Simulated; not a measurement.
# LaC2: the cost of one run

Program: an electronic-structure code. Level of theory: DFT r²SCAN + D4, scalar-relativistic, plane waves, PAW. These are calculated values, not measurements.

1 further run of the same task is left out (set aside as unsound or not needed).

## Step 1: Starting point

Symmetry: I4/mmm, No. 139, tetragonal system. The conventional cell has a = 3.937 Å, b = 3.937 Å, c = 6.561 Å, α = 90.00°, β = 90.00°, γ = 90.00°. La (site symmetry 4/mmm) is surrounded by 10 C at 2.63 to 2.86 Å. Around C (site symmetry 4mm) lie 1 C at 1.29 Å.

As a file:

```xyz
3
Lattice="-1.9687 1.9687 3.2805 1.9687 -1.9687 3.2805 1.9687 1.9687 -3.2805" Properties=species:S:1:pos:R:3 pbc="T T T"
La    0.0000    0.0000    0.0000
C     0.0000    0.0000    2.6332
C     0.0000    0.0000    3.9278
```

An earlier run on this cell at PBE gave 0.82 GPa at 16.952 Å³/atom (8×8×8 mesh), a metal on this mesh.

## Step 2: At the given cell

input.yaml

```yaml
crystal:
  lattice:
    - [-1.968652994, 1.968652994, 3.2804901639]
    - [1.968652994, -1.968652994, 3.2804901639]
    - [1.968652994, 1.968652994, -3.2804901639]
  atoms:
    - { symbol: La, position: [0.0, 0.0, 0.0] }
    - { symbol: C, position: [0.4013393262, 0.4013393262, 0.0] }
    - { symbol: C, position: [0.5986606738, 0.5986606738, 0.0] }
basis:
  ecutwfc: 500
  ecutrho_ratio: 4
kpoints:
  mp_grid: { grid: [8, 8, 8] }
hamiltonian:
  xc: r2scan
  dispersion: d4
scf:
  occupations: { method: gaussian, width: 0.05 }
output:
  forces: true
  stress: true
  eigenvalues: true
relax:
  f_tol: 0.02
  max_steps: 40
  cell: { stress_tol: 0.2, fix: [volume] }
```

Command:

```
dft run input.yaml --threads 4 --pin off --max-ram 6144MiB --backend cpu --events-out ev --progress --plain --runs-dir out
```

What time and memory should one allow on 4 threads of Arm Neoverse V2, shared host?

About 7.6 s, with a peak of 0.54 GiB.
